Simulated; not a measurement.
# GdCl3: the cost of one run

Computed with an electronic-structure code (DFT PBE+U (U_eff = 6 eV on Gd 4f), scalar-relativistic, plane waves, PAW, unless a step's input says otherwise).

These runs use a low cutoff (300 eV) and a coarse mesh on purpose, to show what cheap settings give: their numbers aren't properties of the material.

## (1) Starting point

The structure is hexagonal, space group P6_3/m (No. 176). Conventional cell: a = 7.363 Å, b = 7.363 Å, c = 4.105 Å, α = 90.00°, β = 90.00°, γ = 120.00°. Gd (site symmetry -6) has 9 Cl at 2.82 to 2.91 Å as nearest neighbours. Around Cl (site symmetry m) lie 3 Gd at 2.82 to 2.91 Å.

Coordinates:

```xyz
8
Lattice="7.3630 0.0000 0.0000 -3.6815 6.3765 0.0000 0.0000 0.0000 4.1050" Properties=species:S:1:pos:R:3 pbc="T T T"
Gd    0.0000    4.2510    1.0263
Gd    3.6815    2.1255    3.0788
Cl    1.7572    1.9302    1.0263
Cl   -0.7930    2.4869    3.0788
Cl    4.8128    0.5567    1.0263
Cl    1.9243    4.4464    3.0788
Cl    4.4745    3.8897    1.0263
Cl   -1.1313    5.8199    3.0788
```

The moments start at Gd 7.00 μB.

## (2) A coarse mesh, to find the state of the open shells

Input file input.yaml:

```yaml
crystal:
  lattice:
    - [7.363, 0.0, 0.0]
    - [-3.6815, 6.3765450481, 0.0]
    - [0.0, 0.0, 4.105]
  atoms:
    - { symbol: Gd, position: [0.3333333333, 0.6666666667, 0.25], spin: 7.0 }
    - { symbol: Gd, position: [0.6666666667, 0.3333333333, 0.75], spin: 7.0 }
    - { symbol: Cl, position: [0.39, 0.3027, 0.25] }
    - { symbol: Cl, position: [0.0873, 0.39, 0.75] }
    - { symbol: Cl, position: [0.6973, 0.0873, 0.25] }
    - { symbol: Cl, position: [0.61, 0.6973, 0.75] }
    - { symbol: Cl, position: [0.9127, 0.61, 0.25] }
    - { symbol: Cl, position: [0.3027, 0.9127, 0.75] }
basis:
  ecutwfc: 300
  ecutrho_ratio: 4
kpoints:
  mp_grid: { grid: [2, 2, 4] }
hamiltonian:
  xc: pbe
  hubbard: { sites: [{ species: Gd, l: f, u_eff: 6.0 }] }
scf:
  occupations: { method: gaussian, width: 0.05 }
output:
  forces: true
  stress: true
  eigenvalues: true
  populations: true
  hubbard: { sites: [{ species: Gd, l: f }] }
magnetization:
  spin_polarized: true
```

Started as:

```console
$ dft run input.yaml --threads 4 --pin off --max-ram 10240MiB --backend cpu --events-out ev --progress --plain --runs-dir out
```

What time and memory should one allow on 4 threads of Intel Xeon Platinum 8259CL at 2.50GHz (Skylake/Cascade Lake), shared host?

About 3.6 s, with a peak of 0.6 GiB.
